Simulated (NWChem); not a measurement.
# One shape, several levels: CS (SMILES [C-]#[S+])

Aim: a comparison of 3 runs (HF/3-21G, HF/def2-SVP, B2PLYP/6-31G) of CS. 

The results are computed with NWChem 7.3.0.

**What is known from experiment.**

Carbon monosulfide is a diatomic molecule, described here in the gas phase. The values are compiled ones from reference works.

The equilibrium distance between carbon and sulfur is given as 1.53 Å [5], and a second compilation puts the bond length at 1.5349 Å [7], which rounds to the same figure. The rotational constant of the vibrational ground state, B₀, is 0.817085 cm⁻¹ [9]. Zero-point vibration makes B₀ smaller, by roughly 0.4 %, than the constant Bₑ that follows from a calculated equilibrium bond length.

The electric dipole moment is listed as 1.958 D [4] and as 1.98 D [5], a difference of about 0.02 D.

For the first ionisation energy, one compilation gives 11.33 ± 0.01 eV [1] and another 11.71 eV [2]. The higher figure is an old one and lies well above the usual value of about 11.3 eV, so the lower is to be preferred. Electron spectroscopy gives a vertical ionisation energy of 11.4 eV for the outermost valence shell [3]; this refers to ionisation at the geometry of the neutral molecule, and is to be compared with a calculation in which the ion is not allowed to relax. The electron affinity is small, at 0.21 eV [6] or 0.20 eV [2].

The energy needed to break the molecule into its atoms is listed as 173.6 ± 3.5 kcal/mol [7], an old value; more recent work places it slightly lower. The proton affinity, which measures the energy released when the gaseous molecule takes up a proton, is 791.5 kJ/mol [8].

Sources

[1] a printed reference work, on ionization potentials of gas-phase molecules
[2] a printed reference work, on absolute electronegativity and hardness of atoms and ligands
[3] a printed reference work, on molecular photoionization in astrophysics and aeronomy
[4] a printed reference work, on electric dipole moments of small molecules
[5] a printed reference work, on bond lengths and dipole moments of small molecules
[6] a printed reference work, on molecular dipole moments, polarizabilities and electron affinities
[7] a printed reference work, on bond lengths and energies of heteronuclear diatomics
[8] a printed reference work, on gas-phase proton affinities of small molecules
[9] a printed reference work, on infrared, rotational and Raman spectroscopy of small molecules

The runs below aren't set against these values.

## Step 1: The structure to begin with

The species is CS (2 atoms), meant as a singlet with charge 0. As SMILES, `[C-]#[S+]`. Geometry: the measured bond length.

Bond lengths: C1–S2 1.535 Å.

## Step 2: Energy and forces at HF/3-21G (run 1)

The input, cs.nw:

```
start cs
memory stack 880 mb heap 220 mb global 1100 mb

geometry noautosym nocenter noautoz
  C      0.000000     0.000000     0.000000
  S      0.000000     0.000000     1.534941
end

basis spherical bse
  * library 3-21G
end

scf
  thresh 1e-08
  maxiter 80
end

task scf gradient
```

Started as:

```sh
$ nwchem cs.nw > cs.out
```

What it wrote:

```text
[...]
  functions       =    22
[...]
  wavefunction    = RHF
[...]
         Total SCF energy =   -433.122086189214
      One-electron energy =   -662.855713627718
      Two-electron energy =    196.637230962046
 Nuclear repulsion energy =     33.096396476458
        Time for solution =      0.2s
[...]
                         RHF ENERGY GRADIENTS
    atom               coordinates                        gradient
                 x          y          z           x          y          z
   1 C       0.000000   0.000000   0.000000    0.000000   0.000000   0.031978
   2 S       0.000000   0.000000   2.900618   -0.000000  -0.000000  -0.031978
[...]
```

It took 0.7 s on 1 thread of Intel Xeon 6975P-C (Granite Rapids), shared host; peak memory 0.1 GiB.

## Step 3: Energy and gradient at HF/def2-SVP (run 2)

The input, mol.nw:

```
start mol
title "carbon monosulfide"
memory stack 880 mb heap 220 mb global 1100 mb
charge 0

geometry units angstroms noautosym nocenter noautoz
   C     0.000000    0.000000    0.000000
   S     0.000000    0.000000    1.534941
end

basis spherical bse
   * library def2-SVP
end

scf
   singlet
   rhf
   thresh 1e-08
   maxiter 80
   noprint "final vectors analysis"
end

task scf gradient
```

Started as:

```sh
$ nwchem mol.nw > mol.out
```

What it wrote:

```text
[...]
  functions       =    32
[...]
  wavefunction    = RHF
[...]
         Total SCF energy =   -435.163932254499
      One-electron energy =   -665.332059326607
      Two-electron energy =    197.071730595650
 Nuclear repulsion energy =     33.096396476458
        Time for solution =      0.6s
[...]
                         RHF ENERGY GRADIENTS
    atom               coordinates                        gradient
                 x          y          z           x          y          z
   1 C       0.000000   0.000000   0.000000    0.000000  -0.000000  -0.026870
   2 S       0.000000   0.000000   2.900618   -0.000000   0.000000   0.026870
[...]
```

Wall time 1.3 s (1 thread of Intel Xeon 6975P-C (Granite Rapids), shared host); peak memory 0.1 GiB.

## Step 4: The energy at B2PLYP/6-31G (run 3)

The input, mymol.nw:

```
start mymol
title "CS"
memory stack 880 mb heap 220 mb global 1100 mb

geometry units angstroms noautosym nocenter noautoz
 C        0.000000       0.000000       0.000000
 S        0.000000       0.000000       1.534941
end

basis spherical bse
 * library 6-31G
end

dft
 xc hfexch 0.53 becke88 0.47 lyp 0.73 mp2 0.27
 dftmp2 semidirect
 grid xfine
 convergence energy 1e-08
 iterations 100
 mulliken
end

mp2
 freeze core 6
end

task dft
```

Started as:

```sh
$ nwchem mymol.nw > mymol.out
```

What it wrote:

```text
[...]
          Wavefunction type:  closed shell.
          No. of atoms     :     2
          No. of electrons :    22
[...]
          Charge           :     0
          Spin multiplicity:     1
[...]
          AO basis - number of functions:    22
[...]
              XC Information
              --------------
                     Hartree-Fock (Exact) Exchange  0.530
                    Becke 1988 Exchange Functional  0.470
              Lee-Yang-Parr Correlation Functional  0.730
[...]
 d= 0,ls=0.0,diis     1   -435.8495552917 -4.69D+02  3.31D-02  1.84D-01     0.2
[...]
 d= 0,ls=0.0,diis     8   -435.8796780334 -1.27D-10  8.77D-07  1.04D-10     1.0
         Total DFT energy =     -435.879678033411
      One electron energy =     -665.468740206481
           Coulomb energy =      227.215645126162
    Exchange-Corr. energy =      -30.722979429551
 Nuclear repulsion energy =       33.096396476458
[...]
      Total Density - Mulliken Population Analysis
     ---------------------------------------------
    Atom       Charge   Shell Charges
 -----------   ------   -------------------------------------------------------
    1 C    6     6.15   2.00  0.84  1.48  1.05  0.77
    2 S   16    15.85   2.00  2.00  5.97  1.40  2.99  0.55  0.95
[...]
  Basis functions       =     22
[...]
```

Wall time 1.6 s (1 thread of Intel Xeon 6975P-C (Granite Rapids), shared host); peak memory 0.12 GiB.

## Step 5: The series

```csv
run,level,task,iteration cap,energy (Eh),dipole moment (D),HOMO energy (eV),LUMO energy (eV),wall time
1,HF/3-21G,gradient,80,-433.122086,0.99,-12.70,1.86,0.7 s
2,HF/def2-SVP,gradient,80,-435.163932,1.49,–,–,1.3 s
3,B2PLYP/6-31G,energy,100,-435.934950,1.19,-10.19,-0.59,1.6 s
```

## Step 6: Results

```
                                  quantity          value
                       run 3: total energy  -435.93495 Eh
           run 3: dipole moment (SCF part)         1.19 D
  run 3: HOMO energy (SCF part's orbitals)      -10.19 eV
  run 3: LUMO energy (SCF part's orbitals)       -0.59 eV
run 3: HOMO–LUMO gap (SCF part's orbitals)        9.60 eV
```

The dipole moment (its size) runs from 0.99 D (HF/3-21G) to 1.49 D (HF/def2-SVP). All runs together took 3.6 s, the longest 1.6 s.
